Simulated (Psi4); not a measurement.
# SiH2 (SMILES [SiH2]) at B3LYP/def2-QZVPP (sweep point 6)

Aim: the vertical singlet–triplet gap of SiH2 at B3LYP/def2-QZVPP (sweep point 6), from 2 runs. The job is set up through a Python script.

The calculation is run with Psi4 1.11.

**What is known from experiment.**

Silylene is a bent molecule with a singlet ground state, in which silicon keeps a lone pair of largely s character and binds the two hydrogens mainly through its p orbitals, so that the H–Si–H angle lies close to a right angle. Reference works give this angle as 92.5° [1] and, for the effective r₀ structure, 92.1° [4]; the Si–H bond length is given as 0.1516 nm [1].

The compiled rotational constants of the ground vibrational level are A₀ = 8.096 cm⁻¹, B₀ = 7.021 cm⁻¹ and C₀ = 3.700 cm⁻¹ [4]. Zero-point motion lowers them slightly, by roughly 2% or less, from the constants of the static equilibrium geometry.

The lone pair also governs the lowest singlet excitation, Ã ¹B₁ ← X̃¹A₁, which promotes one of its electrons into the empty out-of-plane p orbital. Laser-induced fluorescence in silane or disilane plasmas uses excitation at 580 nm [5]. This wavelength pumps a single vibronic band, and is neither an absorption maximum nor a vertical excitation energy.

For the energy of forming the molecule from the elements, a reference work gives an enthalpy of 273 ± 2 kJ/mol for the singlet at 298 K [3]. Older compiled values are lower: kinetic work is quoted at 243, 248, 254 ± 5 and 256 ± 5 kJ/mol [1], and another compilation gives 245.2 ± 15 kJ/mol at 298 K [2]. Later work supports a value near 273 kJ/mol, which is therefore the one to set beside a calculation. The comparison requires the singlet state, since the triplet lies well above it. As compiled figures, these values suit a general check of structure and energetics better than a fine test of method.

Sources

[1] a printed reference work, on structures and heats of formation of silylenes
[2] a printed reference work, on heats of formation of free radicals
[3] a printed reference work, on enthalpies of formation of free radicals
[4] a printed reference work, on rotational constants and geometry of small molecules
[5] a printed reference work, on laser-induced fluorescence detection of plasma species

This is context; the session makes no direct comparison.

### Step 1. The structure to begin with

SiH2 has 3 atoms, charge 0, and is taken as a singlet. As SMILES, `[SiH2]`. Geometry: relaxed at PBE0-D4/def2-TZVP.

Bond lengths: Si1–H2 1.525 Å, Si1–H3 1.525 Å. Angles: H2–Si1–H3 91.2°.

### Step 2. A single-point energy at B3LYP/def2-QZVPP (sweep point 6)

calc.py reads:

```python
import psi4

psi4.set_memory('1600 MB')
psi4.set_num_threads(1)
psi4.core.set_output_file('psi4.out', False)

m = psi4.geometry("""
0 1
Si    -0.491200     0.468600    -0.213600
H      0.840300     0.578600     0.522500
H     -0.349100    -1.047200    -0.308900
units angstrom
symmetry c1
""")

psi4.set_options({
    'basis': 'def2-QZVPP',
    'reference': 'rks',
    'puream': True,
    'scf_type': 'pk',
    'dft_radial_points': 99,
    'dft_spherical_points': 590,
})

result, w = psi4.energy("b3lyp", return_wfn=True)
print(f'b3lyp energy: {result:.10f} Eh')
```

Launch:

```bash
$ python calc.py
```

psi4.out:

```text
[...]
  Running in c1 symmetry.
[...]
  Nuclear repulsion =    9.956246036569164
[...]
  Multiplicity = 1
[...]
  Nalpha       = 8
  Nbeta        = 8
[...]
    Number of basis functions: 130
[...]
   @RKS iter   1:  -290.61574519017603   -3.65435e-01   2.53731e-03 ADIIS/DIIS
[...]
   @RKS iter   6:  -290.65230004437603   -1.32265e-07   2.10627e-07 DIIS
[...]
    Orbital Energies [Eh]
    ---------------------
    Doubly Occupied:
       1A    -66.131791     2A     -5.294721     3A     -3.658428
       4A     -3.649774     5A     -3.647202     6A     -0.509409
       7A     -0.330530     8A     -0.247128
[...]
  @RKS Final Energy:  -290.65230004437603
   => Energetics <=
    Nuclear Repulsion Energy =              9.9562460365691638
    One-Electron Energy =                -421.8697061802108124
    Two-Electron Energy =                 138.6653707001151759
    DFT Exchange-Correlation Energy =     -17.4042106008495345
    Empirical Dispersion Energy =           0.0000000000000000
    VV10 Nonlocal Energy =                  0.0000000000000000
    Total Energy =                       -290.6523000443760338
[...]
 Multipole Moments:
 ------------------------------------------------------------------------------------
     Multipole            Electronic (a.u.)      Nuclear  (a.u.)        Total (a.u.)
 ------------------------------------------------------------------------------------
 L = 1.  Multiply by 2.5417464519 to convert [e a0] to [Debye]
 Dipole X            :         -1.3818103            1.3986185            0.0168082
 Dipole Y            :          1.2196146           -1.2344223           -0.0148077
 Dipole Z            :          0.0000000            0.0000000            0.0000000
 Magnitude           :                                                    0.0224005
[...]
```

The script printed:

```text
b3lyp energy: -290.6523000444 Eh
```

Run time: 6 s. Hardware: 1 thread of AMD EPYC 9R45 (Zen 5), shared host; peak memory 0.92 GiB.

### Step 3. The triplet

h2si.py reads:

```python
import psi4

psi4.set_memory('1600 MB')
psi4.set_num_threads(1)
psi4.core.set_output_file('h2si.out', False)

mol = psi4.geometry("""
0 3
Si    -0.491200     0.468600    -0.213600
H      0.840300     0.578600     0.522500
H     -0.349100    -1.047200    -0.308900
units angstrom
symmetry c1
""")

psi4.set_options({
    'reference': 'uks',
    'puream': True,
    'scf_type': 'pk',
    'dft_radial_points': 99,
    'dft_spherical_points': 590,
    'maxiter': 150,
})

e = psi4.energy("b3lyp/def2-QZVPP")
print(f'b3lyp/def2-QZVPP energy: {e:.10f} Eh')
```

Launch:

```bash
$ python h2si.py
```

h2si.out:

```text
[...]
  Running in c1 symmetry.
[...]
  Nuclear repulsion =    9.956246036569164
[...]
  Multiplicity = 3
[...]
  Nalpha       = 9
  Nbeta        = 7
[...]
    Number of basis functions: 130
[...]
   @UKS iter   1:  -290.55862722203972   -3.08317e-01   2.72243e-03 ADIIS/DIIS
[...]
   @UKS iter   7:  -290.60479152370397   -5.49803e-08   4.14316e-07 DIIS
[...]
   @S^2 Observed:                2.002196452E+00
[...]
    Orbital Energies [Eh]
    ---------------------
    Alpha Occupied:
       1A    -66.137840     2A     -5.301986     3A     -3.662811
       4A     -3.661744     5A     -3.657048     6A     -0.532695
       7A     -0.344474     8A     -0.298009     9A     -0.200614
    Alpha Virtual:
      10A     -0.005365    11A      0.028462    12A      0.082143
      13A      0.095361    14A      0.097722    15A      0.104314
      16A      0.119778    17A      0.122841    18A      0.129409
      19A      0.199031    20A      0.249155    21A      0.301371
      22A      0.326991    23A      0.525266    24A      0.526184
      25A      0.537102    26A      0.553813    27A      0.557597
[...]
  @UKS Final Energy:  -290.60479152370397
   => Energetics <=
    Nuclear Repulsion Energy =              9.9562460365691638
    One-Electron Energy =                -421.7403684160946682
    Two-Electron Energy =                 138.5738017587694060
    DFT Exchange-Correlation Energy =     -17.3944709029478553
    Empirical Dispersion Energy =           0.0000000000000000
    VV10 Nonlocal Energy =                  0.0000000000000000
    Total Energy =                       -290.6047915237039092
[...]
 Multipole Moments:
 ------------------------------------------------------------------------------------
     Multipole            Electronic (a.u.)      Nuclear  (a.u.)        Total (a.u.)
 ------------------------------------------------------------------------------------
 L = 1.  Multiply by 2.5417464519 to convert [e a0] to [Debye]
 Dipole X            :         -1.5905045            1.3986185           -0.1918861
 Dipole Y            :          1.4037946           -1.2344223            0.1693723
 Dipole Z            :         -0.0000000            0.0000000           -0.0000000
 Magnitude           :                                                    0.2559439
[...]
```

On the terminal:

```text
b3lyp/def2-QZVPP energy: -290.6047915237 Eh
```

It took 9.3 s on 1 thread of AMD EPYC 9R45 (Zen 5), shared host; peak memory 0.92 GiB.

### Step 4. Summary of results

Level: B3LYP/def2-QZVPP (sweep point 6).

| quantity | value |
| --- | --- |
| singlet: total energy | -290.65230 Eh |
| singlet: dipole moment | 0.06 D |
| singlet: HOMO energy | -6.72 eV |
| singlet: LUMO energy | -3.32 eV |
| singlet: HOMO–LUMO gap | 3.40 eV |
| triplet: total energy | -290.60479 Eh |
| triplet: dipole moment | 0.65 D |
| triplet: HOMO energy (highest over α and β) | -5.46 eV |
| triplet: LUMO energy (lowest over α and β) | -4.63 eV |
| triplet: ⟨S²⟩ | 2.002 |
| vertical energy of the triplet above the singlet | 1.293 eV |

At this shape the triplet lies 1.29 eV (30 kcal/mol) above the singlet.
